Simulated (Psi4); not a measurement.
**OF2 (oxygen difluoride): PBE-D4/3-21G (density fitting, force field UFF)**

Wanted: a geometry optimisation of OF2 (oxygen difluoride). The job is set up through a Python script.

The results are computed with Psi4 1.11.

**Experimental background.**

Oxygen difluoride, F₂O: measured properties of the free molecule

Oxygen difluoride is a bent molecule of C₂ᵥ symmetry, in which two equal single bonds join the fluorine atoms to a central oxygen that keeps two lone pairs. All values here are for the gas and come from reference works.

Microwave spectroscopy gives an equilibrium O–F distance of 1.4053 Å and an equilibrium F–O–F angle of 103.07° [6]. Another compilation lists 1.42 Å [5], an older value that is too long by about 0.015 Å. The angle hardly changes between compilations: 103.1° for the effective r₀ structure [4] and 103.2° [5].

Because the two fluorine atoms lie close to the axis of least inertia, the molecule is a near-prolate asymmetric top. Its rotational constants in the ground vibrational level are A₀ = 1.961 cm⁻¹, B₀ = 0.363 cm⁻¹ and C₀ = 0.306 cm⁻¹ [4].

Although the bonds are polar, the total dipole moment is small, listed as 0.297 D [7] and 0.30 D [8]. A further entry of 0.2 D [5] is old and coarse, and is too low.

The bonds are weak, and the molecule lies slightly above its elements in enthalpy. The formation enthalpy of the ideal gas at 0 K is 6.40 ± 0.38 kcal/mol [3]. The standard enthalpy of formation is given as 24.7 kJ/mol [1], or about 5.9 kcal/mol; an older compiled value at 298.15 K is 5.5 kcal/mol [2], which is somewhat low. The step from 6.40 to 5.9 kcal/mol is about what the heat contents of the molecule and its elements require between 0 K and room temperature. Zero-point energy matters here: it raises the 0 K formation enthalpy by roughly 0.7 kcal/mol over the static reaction energy, which is more than the quoted uncertainty.

Sources

[1] a printed reference work, on thermochemical data of elements and inorganic compounds
[2] a printed reference work, on heats and free energies of formation, inorganic compounds
[3] a printed reference work, on enthalpies of formation of small gas molecules
[4] a printed reference work, on rotational constants and geometry of small molecules
[5] a printed reference work, on dipole moments and bond data of small molecules
[6] a printed reference work, on gas-phase molecular structures of inorganic molecules
[7] a printed reference work, on dielectric and surface properties of inorganic substances
[8] a printed reference work, on bond lengths and dipole moments of small molecules

This is context; the session makes no direct comparison.

## Step 1: The molecule

The species is OF2 (3 atoms), meant as a singlet with charge 0. As SMILES, `FOF`. The shape is built from the SMILES string. The run starts from this shape.

Bond lengths: F1–O2 1.322 Å, O2–F3 1.322 Å. Angles: F1–O2–F3 104.5°.

## Step 2: A structure relaxation at PBE-D4/3-21G (density fitting, force field UFF)

Input file f2o.py:

```python
import psi4
from rdkit import Chem
from rdkit.Chem import AllChem

psi4.set_memory(1600000000)
psi4.set_num_threads(1)
psi4.core.set_output_file('f2o.out', False)

rd = Chem.AddHs(Chem.MolFromSmiles('FOF'))
AllChem.EmbedMolecule(rd, randomSeed=916)
AllChem.UFFOptimizeMolecule(rd, maxIters=2000)
atoms = '\n'.join(Chem.MolToXYZBlock(rd).splitlines()[2:])
m = psi4.geometry('0 1\n' + atoms + '\nsymmetry c1')

psi4.set_options({
    'basis': '3-21G',
    'geom_maxiter': 60,
})

result, w = psi4.optimize('pbe-d4', molecule=m, return_wfn=True)
print(f'pbe-d4 energy: {result:.10f} Eh')
print(m.to_string(dtype='xyz', units='Angstrom'))
```

Command:

```console
$ python f2o.py
```

f2o.out:

```text
[...]
  Running in c1 symmetry.
[...]
  Nuclear repulsion =   78.138492090736989
[...]
  Multiplicity = 1
[...]
  Nalpha       = 13
  Nbeta        = 13
[...]
    Number of basis functions: 27
[...]
   @DF-RKS iter   1:  -272.86896186936622   -8.43003e-02   8.17654e-03 ADIIS/DIIS
[...]
   @DF-RKS iter   6:  -272.93841954960862   -3.41061e-13   9.92614e-09 DIIS
[...]
    Orbital Energies [Eh]
    ---------------------
    Doubly Occupied:
       1A    -24.190073     2A    -24.189894     3A    -18.856277
       4A     -1.160010     5A     -1.074599     6A     -0.839949
       7A     -0.512906     8A     -0.459276     9A     -0.408084
      10A     -0.340451    11A     -0.334613    12A     -0.331560
      13A     -0.245256
[...]
  @DF-RKS Final Energy:  -272.93841954960862
   => Energetics <=
    Nuclear Repulsion Energy =             69.2824913054743519
    One-Electron Energy =                -517.9296763010426048
    Two-Electron Energy =                 204.6244870652796806
    DFT Exchange-Correlation Energy =     -28.9151010924190963
    Empirical Dispersion Energy =          -0.0006205269009370
    VV10 Nonlocal Energy =                  0.0000000000000000
    Total Energy =                       -272.9384195496086249
[...]
 Multipole Moments:
 ------------------------------------------------------------------------------------
     Multipole            Electronic (a.u.)      Nuclear  (a.u.)        Total (a.u.)
 ------------------------------------------------------------------------------------
 L = 1.  Multiply by 2.5417464519 to convert [e a0] to [Debye]
 Dipole X            :         -0.0000001            0.0000000           -0.0000001
 Dipole Y            :         -0.0000000            0.0000000           -0.0000000
 Dipole Z            :         -0.4403883            0.5121576            0.0717693
 Magnitude           :                                                    0.0717693
[...]
  -Total Gradient:
     Atom            X                  Y                   Z
    ------   -----------------  -----------------  -----------------
       1        0.000031744354    -0.000000000000     0.000029996365
       2        0.000000002754     0.000000000000    -0.000031793529
       3       -0.000031747108    -0.000000000000     0.000029999369
[...]
    Final optimized geometry and variables:
    Molecular point group: c1
    Full point group: C2v
    Geometry (in Angstrom), charge = 0, multiplicity = 1:
    F           -1.180011054036     0.000000000000    -0.269823164580
    O            0.000000001282     0.000000000000     0.640979887904
    F            1.180011052956     0.000000000000    -0.269823167381
[...]
```

Standard output:

```text
Some dependencies such as QCElemental have not yet finished migration to pydantic v2. If issues are encountered please downgrade pydantic or upgrade QCElemental as appropriate
Optimizer: Optimization complete!
pbe-d4 energy: -272.9384195496 Eh
3
0 1 F2O
F                    -1.180011054036     0.000000000000    -0.269823164580
O                     0.000000000000     0.000000000000     0.640979887904
F                     1.180011052956     0.000000000000    -0.269823167381
```

Wall time 10 s (1 thread of AMD EPYC 9R45 (Zen 5), shared host); peak memory 0.31 GiB.

Steps, from the record of the run:

| step | energy from the first frame kept (eV) | largest force (eV/Å) |
| --- | --- | --- |
| 0 | 0.0000 | 10.5859 |
| 1 | -1.2703 | 1.8629 |
| 2 | -1.3172 | 0.4910 |
| 3 | -1.3215 | 0.1694 |
| 4 | -1.3221 | 0.0609 |
| 5 | -1.3222 | 0.0220 |
| 6 | -1.3222 | 0.0022 |

After the run. A long bond or contact: F1–O2 1.491 Å.

## Step 3: Summary of results

At PBE-D4/3-21G (density fitting, force field UFF):

| quantity | value |
| --- | --- |
| total energy at the end | -272.93842 Eh |
| dipole moment | 0.18 D |
| HOMO energy | -6.67 eV |
| LUMO energy | -4.33 eV |
| HOMO–LUMO gap | 2.34 eV |
| dispersion energy | -1.63 kJ/mol |

What this shows: At the final geometry: A long bond or contact: F1–O2 1.491 Å. The optimisation took 7 steps and changed the energy by -1.322 eV.
